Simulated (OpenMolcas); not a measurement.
# CH6Si (methylsilane): FNO-MP2/aug-cc-pVDZ (RICD fitting, virtual fraction 0.5)

Wanted: the energy of CH6Si (methylsilane). 

Program for the calculation: OpenMolcas 26.06.

3 further runs of the same task are left out: 3 set aside as unsound or not needed.

**1. The system as given**

The species is CH6Si (8 atoms), meant as a singlet with charge 0. SMILES: `C[SiH3]`. The shape is that of a GFN2-xTB optimisation.

Bond lengths: C1–Si2 1.896 Å, C1–H3 1.086 Å, C1–H4 1.087 Å, C1–H5 1.087 Å, Si2–H6 1.465 Å, Si2–H7 1.465 Å, Si2–H8 1.465 Å. Some angles: C1–Si2–H6 109.6°, C1–Si2–H7 109.5°, C1–Si2–H8 109.5°, Si2–C1–H3 111.3°, Si2–C1–H4 111.3°, Si2–C1–H5 111.3°, H6–Si2–H7 109.4°, H6–Si2–H8 109.4°, H7–Si2–H8 109.4°, H3–C1–H4 107.6°.

**2. A single-point energy at FNO-MP2/aug-cc-pVDZ (RICD fitting, virtual fraction 0.5)**

Contents of struct.xyz:

```xyz
8

C     -0.180870     0.239010    -0.936940
Si     0.167460    -0.221430     0.868820
H     -1.232590     0.115770    -1.179650
H      0.388860    -0.385080    -1.620100
H      0.083930     1.273290    -1.138610
H     -0.619350     0.639390     1.755040
H      1.592670    -0.040160     1.153950
H     -0.200110    -1.620790     1.097500
```

Contents of job.inp:

```
* CH6Si FNO-MP2

&gateway
  baslib = $CurrDir
  coord = struct.xyz
  basis = aug-cc-pVDZ
  group = NoSym
  ricd

&seward

&scf
  prorbitals = 0

&mbpt2
  fnomp2 = 0.5
  domp2
  frozen = 6
```

The basis set aug-cc-pVDZ is read from a file made from the Basis Set Exchange's data (not shown).

On the command line:

```console
$ export MOLCAS_MEM=1860
$ pymolcas job.inp > job.log
```

Q: Predict the results. Wanted: total energy; dipole moment; HOMO energy; LUMO energy; HOMO–LUMO gap; correlation energy.

Answer, from the run:

At FNO-MP2/aug-cc-pVDZ (RICD fitting, virtual fraction 0.5), 6 core orbitals frozen:

| quantity | value |
| --- | --- |
| total energy | -330.55623 Eh |
| dipole moment (mean-field density) | 0.55 D |
| HOMO energy (Hartree–Fock orbitals) | -12.25 eV |
| LUMO energy (Hartree–Fock orbitals) | 0.98 eV |
| HOMO–LUMO gap (Hartree–Fock orbitals) | 13.22 eV |
| correlation energy (6 core orbitals frozen) | -263.9 mEh |

**Sources of the measured values.**

Methylsilane is a symmetric rotor whose threefold axis runs along the C–Si bond. A compilation of rotational spectroscopy gives the rotational constant B, perpendicular to that axis, as 10968.96 MHz [5]. The compiled C–Si bond length is 1.867 Å [4], and the compiled electric dipole moment of the gas-phase molecule is 0.735 D [1].

The gas-phase heat of formation from the elements is listed as −8.0 kcal/mol, a compiled experimental value [3]. For breaking one Si–H bond to give CH₃SiH₂ and H, a reference work lists an enthalpy of 374.9 kJ/mol at 298 K [6]; this is an older value, and later work puts it higher. Zero-point energy, only partly offset by thermal terms, places this enthalpy roughly 20 kJ/mol below the static bond energy.

Fragmentation on ionization was studied in the gas phase by electron impact with the retarding potential difference method. The compiled appearance energies are 11.45 ± 0.05 eV for CH₄Si⁺, formed with loss of H₂, 11.80 ± 0.05 eV for CH₅Si⁺, formed with loss of H, and 14.05 ± 0.05 eV for CH₃Si⁺, formed with loss of H₂ and H [2]. Among these three channels, loss of H₂ thus opens first, 0.35 eV below loss of a hydrogen atom. These energies are onsets of ion formation, not adiabatic reaction energies.

Sources

[1] a printed reference work, on gas-phase electric dipole moments of small molecules
[2] a printed reference work, on ionization and appearance potentials of silicon compounds
[3] a printed reference work, on calculated and experimental heats of formation of molecules
[4] a printed reference work, on pi bonding and geometry of small molecules
[5] a printed reference work, on rotational energy levels of symmetric rotor molecules
[6] a printed reference work, on bond dissociation energies of polyatomic molecules

Cost: the OpenMolcas run behind this (8 atoms in its input) took 3.6 s (wall time) on one thread of Arm Neoverse V1. The host was shared with other jobs.
